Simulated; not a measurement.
# GaN: the cost of one run

Computed with an electronic-structure code (DFT LDA, scalar-relativistic, plane waves, PAW, unless a step's input says otherwise).

The COD entry's cell or inner coordinates are ideal or old and differ from later refinements, so a difference from it is no clean test against experiment.

## (1) The structure to begin with

The structure is hexagonal, space group P6_3mc (No. 186). The conventional cell has a = 3.152 Å, b = 3.152 Å, c = 5.138 Å, α = 90.00°, β = 90.00°, γ = 120.00°. Ga (site symmetry 3m) has 4 N at 1.93 Å as nearest neighbours. N (site symmetry 3m) is surrounded by 4 Ga at 1.93 Å.

Structure file:

```cif
data_structure
_symmetry_space_group_name_H-M 'P6_3mc'
_symmetry_Int_Tables_number 186
_cell_length_a 3.1518
_cell_length_b 3.1518
_cell_length_c 5.1384
_cell_angle_alpha 90.000
_cell_angle_beta 90.000
_cell_angle_gamma 120.000
_cell_volume 44.21
loop_
_atom_site_label
_atom_site_type_symbol
_atom_site_symmetry_multiplicity
_atom_site_Wyckoff_symbol
_atom_site_fract_x
_atom_site_fract_y
_atom_site_fract_z
_atom_site_occupancy
Ga1 Ga 2 b 0.33333 0.66667 0.99930 1
N1 N 2 b 0.33333 0.66667 0.37570 1
```

It is the result of an earlier relaxation at this level (volume 11.05 Å³/atom; gap on the mesh: 2.13 eV).

## (2) The bulk's band edges

Contents of input.yaml:

```yaml
crystal:
  lattice:
    - [3.1518084796, 0.0, 0.0]
    - [-1.5759042398, 2.7295462112, 0.0]
    - [0.0, 0.0, 5.1384146542]
  atoms:
    - { symbol: Ga, position: [0.3333333333, 0.6666666667, -0.0007033889] }
    - { symbol: Ga, position: [0.6666666667, 0.3333333333, 0.4992966111] }
    - { symbol: "N", position: [0.3333333333, 0.6666666667, 0.3757033889] }
    - { symbol: "N", position: [0.6666666667, 0.3333333333, 0.8757033889] }
basis:
  ecutwfc: 420
kpoints:
  mp_grid: { grid: [12, 12, 6] }
  band_path: { path: [VBM, CBM], npoints: 2 }
hamiltonian:
  xc: lda
scf:
  occupations: { method: gaussian, width: 0.02 }
output:
  forces: true
  stress: true
  eigenvalues: true
```

The run is started by

```
> dft run input.yaml --threads 2 --pin off --max-ram 5120MiB --backend cpu --events-out ev --progress --plain --runs-dir out
```

**Question.** How long does this run take on 2 threads of Intel Xeon at 2.70GHz, shared host, and how much memory does it need?

About 7.6 s, with a peak of 0.4 GiB.
